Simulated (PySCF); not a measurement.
**One shape, several levels: singlet [SiH3]+**

We compute a comparison of 5 runs (HF/STO-3G, HF/3-21G, B3LYP/6-31G*, SCS-MP2/cc-pVTZ, CCSDT/cc-pVTZ) of singlet [SiH3]+. The job is set up through a Python script.

Program for the calculation: PySCF 2.14.0.

3 further runs of the same task are left out: 3 set aside as unsound or not needed.

**What is known from experiment.**

The silyl radical is a pyramid of $C_{3v}$ symmetry with three Si–H bonds and an unpaired electron in a silicon orbital of mixed 3s and 3p character; the values below are compiled ones from reference works. The 3p part of that orbital appears in ESR of the radical isolated in krypton, where the $^{29}\mathrm{Si}$ anisotropic coupling constant $B$ has a magnitude of $24$ G [5]. The isotropic $^{1}\mathrm{H}$ coupling of the matrix-trapped radical is $8.1$ G [6]. In krypton the radical rotates, and the observed $g_\perp = 2.005$ and $g_\parallel = 2.007$ [5] are motional averages, not the principal values of a fixed molecule.

The pyramid inverts through a planar form, and its umbrella mode $\nu_2$ ($A_1$) lies at $727.9\ \mathrm{cm^{-1}}$ in the gas [4]. This is an anharmonic interval in a double-well potential, so a harmonic frequency computed at the pyramidal minimum should lie above it.

For the energy of the bonds, the enthalpy of formation of the gas at $298$ K is given as $205.4 \pm 13$ kJ/mol [1] and as $200.4 \pm 2.5$ kJ/mol [2], which agree within their uncertainties. The $\mathrm{H_2Si{-}H}$ dissociation energy is listed as $268$ kJ/mol [3], which is low against the usual value of about $290$ kJ/mol and is doubtful as a benchmark. Adding an electron to the half-filled orbital releases $1.406$ eV, the electron affinity [3].

Sources

[1] a printed reference work, on heats of formation of free radicals
[2] a printed reference work, on enthalpies of formation of free radicals
[3] a printed reference work, on structure and properties of AH3 type molecules
[4] a printed reference work, on vibrational frequencies of pyramidal XH3 molecules
[5] a printed reference work, on ESR of matrix-isolated Group IV hydride radicals
[6] a printed reference work, on EPR hyperfine couplings of small inorganic radicals

This is context; the session makes no direct comparison.

### Step 1. The structure to begin with

[SiH3]+: 4 atoms, total charge +1, spin state singlet. As SMILES of the parent species, `[SiH3]`. The coordinates come from a PBE0-D4/def2-TZVP relaxation. That shape belongs to the parent species and isn't relaxed for this state.

Bond lengths: Si1–H2 1.486 Å, Si1–H3 1.486 Å, Si1–H4 1.486 Å. Angles: H2–Si1–H3 111.2°, H2–Si1–H4 111.2°, H3–Si1–H4 111.2°.

### Step 2. A single-point energy at HF/STO-3G (run 1)

run.py reads:

```python
from pyscf import gto, scf

mol = gto.M(
    atom='Si 0.293780 -0.026900 -0.164030; H 0.559150 0.665300 1.123900; H -0.224040 -1.401650 0.060130; H -0.628890 0.763250 -1.019990',
    basis='sto-3g',
    verbose=3,
    charge=1,
    max_memory=1860,
)

mf = scf.RHF(mol)
mf.conv_tol = 1e-10
mf.kernel()
if not mf.converged:
    mf = mf.newton().run(mf.mo_coeff, mf.mo_occ)

e_tot = mf.e_tot
print('Final energy', e_tot)
```

Started as:

```
$ OMP_NUM_THREADS=1 python run.py
```

Standard output:

```text
converged SCF energy = -287.050534953894
Final energy -287.05053495389365
```

It took 0.5 s on 1 thread of Arm Neoverse V2, shared host; peak memory 0.1 GiB.

### Step 3. A single-point energy at HF/3-21G (run 2)

calc.py reads:

```python
from pyscf import gto

mol = gto.Mole()
mol.atom = '''
Si       0.293780      -0.026900      -0.164030
H        0.559150       0.665300       1.123900
H       -0.224040      -1.401650       0.060130
H       -0.628890       0.763250      -1.019990
'''
mol.verbose = 4
mol.basis = '3-21g'
mol.charge = 1
mol.max_memory = 1860
mol.spin = 0
mol.build()

mf = mol.RHF()
mf.conv_tol = 1e-10
mf.kernel()
if not mf.converged:
    mf = mf.newton().run(mf.mo_coeff, mf.mo_occ)

energy = mf.e_tot
print('E(%s) = %.9f' % ('HF', energy))
```

Started as:

```
$ OMP_NUM_THREADS=1 python calc.py
```

Standard output:

```text
PySCF version 2.14.0

[... 54 lines left out ...]
converged SCF energy = -288.768007085509
E(HF) = -288.768007086
```

It took 0.6 s on 1 thread of Arm Neoverse V2, shared host; peak memory 0.12 GiB.

Runs 3 to 4 aren't shown in full; the table further down has their settings and results.

### Step 4. A single-point energy at CCSDT/cc-pVTZ (run 5)

input.py reads:

```python
from pyscf import gto, scf, cc

system = gto.M(
    atom='''
Si     0.555164    -0.050834    -0.309972
H      1.056640     1.257235     2.123863
H     -0.423374    -2.648735     0.113629
H     -1.188430     1.442333    -1.927502
''',
    max_memory=1860,
    spin=0,
    basis='cc-pvtz',
    verbose=3,
    unit='bohr',
    charge=1,
)

mf = scf.RHF(system)
mf.conv_tol = 1e-10
mf.kernel()
if not mf.converged:
    mf = mf.newton().run(mf.mo_coeff, mf.mo_occ)

mycc = cc.CCSDT(mf, frozen=5)
mycc.kernel()
etot = mycc.e_tot
print('E = %.10f Eh' % etot)
```

Started as:

```
$ OMP_NUM_THREADS=1 python input.py
```

Standard output:

```text
converged SCF energy = -290.330365390236
_make_eris_incore_RCCSDT

WARN: A large `blksize` is being used, which may cause large memory consumption
      for storing contraction intermediates. If memory is sufficient, consider using
      `pyscf.cc.rccsdt_highm.RCCSDT` instead.

WARN: A large `blksize_oovv` is being used, which may cause large memory consumption
      for storing contraction intermediates. If memory is sufficient, consider using
      `pyscf.cc.rccsdt_highm.RCCSDT` instead.

WARN: A large `blksize_oooo` is being used, which may cause large memory consumption
      for storing contraction intermediates. If memory is sufficient, consider using
      `pyscf.cc.rccsdt_highm.RCCSDT` instead.

RCCSDT converged
E(RCCSDT) = -290.464030769581   E_corr = -0.1336653793447843
E_corr(same-spin) = -0.0096976708249505
E_corr(oppo-spin) = -0.123967708519834
E = -290.4640307696 Eh
```

Run time: 1.8 min. Hardware: 1 thread of Arm Neoverse V2, shared host; peak memory 1.6 GiB.

### Step 5. All runs side by side

| run | level | integration grid | frozen core orbitals | energy (Eh) | HOMO energy (eV) | LUMO energy (eV) | HOMO–LUMO gap (eV) | wall time |
| --- | --- | --- | --- | --- | --- | --- | --- | --- |
| 1 | HF/STO-3G | – | – | -287.050535 | -19.82 | -5.33 | 14.49 | 0.5 s |
| 2 | HF/3-21G | – | – | -288.768007 | -20.61 | -7.89 | 12.72 | 0.6 s |
| 3 | B3LYP/6-31G* (spherical functions) | 5 | – | -290.904534 | -17.22 | -11.57 | 5.65 | 1.7 s |
| 4 | SCS-MP2/cc-pVTZ | – | 5 | -290.449826 | -20.63 | -7.71 | 12.93 | 1 s |
| 5 | CCSDT/cc-pVTZ | – | 5 | -290.464031 | -20.63 | -7.71 | 12.93 | 1.8 min |

### Step 6. Outcome

| quantity | value |
| --- | --- |
| run 5: total energy | -290.46403 Eh |
| run 5: HOMO energy (Hartree–Fock orbitals) | -20.63 eV |
| run 5: LUMO energy (Hartree–Fock orbitals) | -7.71 eV |
| run 5: HOMO–LUMO gap (Hartree–Fock orbitals) | 12.93 eV |
| run 5: correlation energy (5 core orbitals frozen) | -133.7 mEh |
| run 5: T1 diagnostic | 0.011 |

Over runs 1, 2, 3 the HOMO–LUMO gap runs from 5.65 eV (B3LYP/6-31G*) to 14.49 eV (HF/STO-3G). The two ends differ in method and basis. In run 1 the basis is minimal, so the values are rough. All runs together took 1.9 min, the longest 1.8 min.
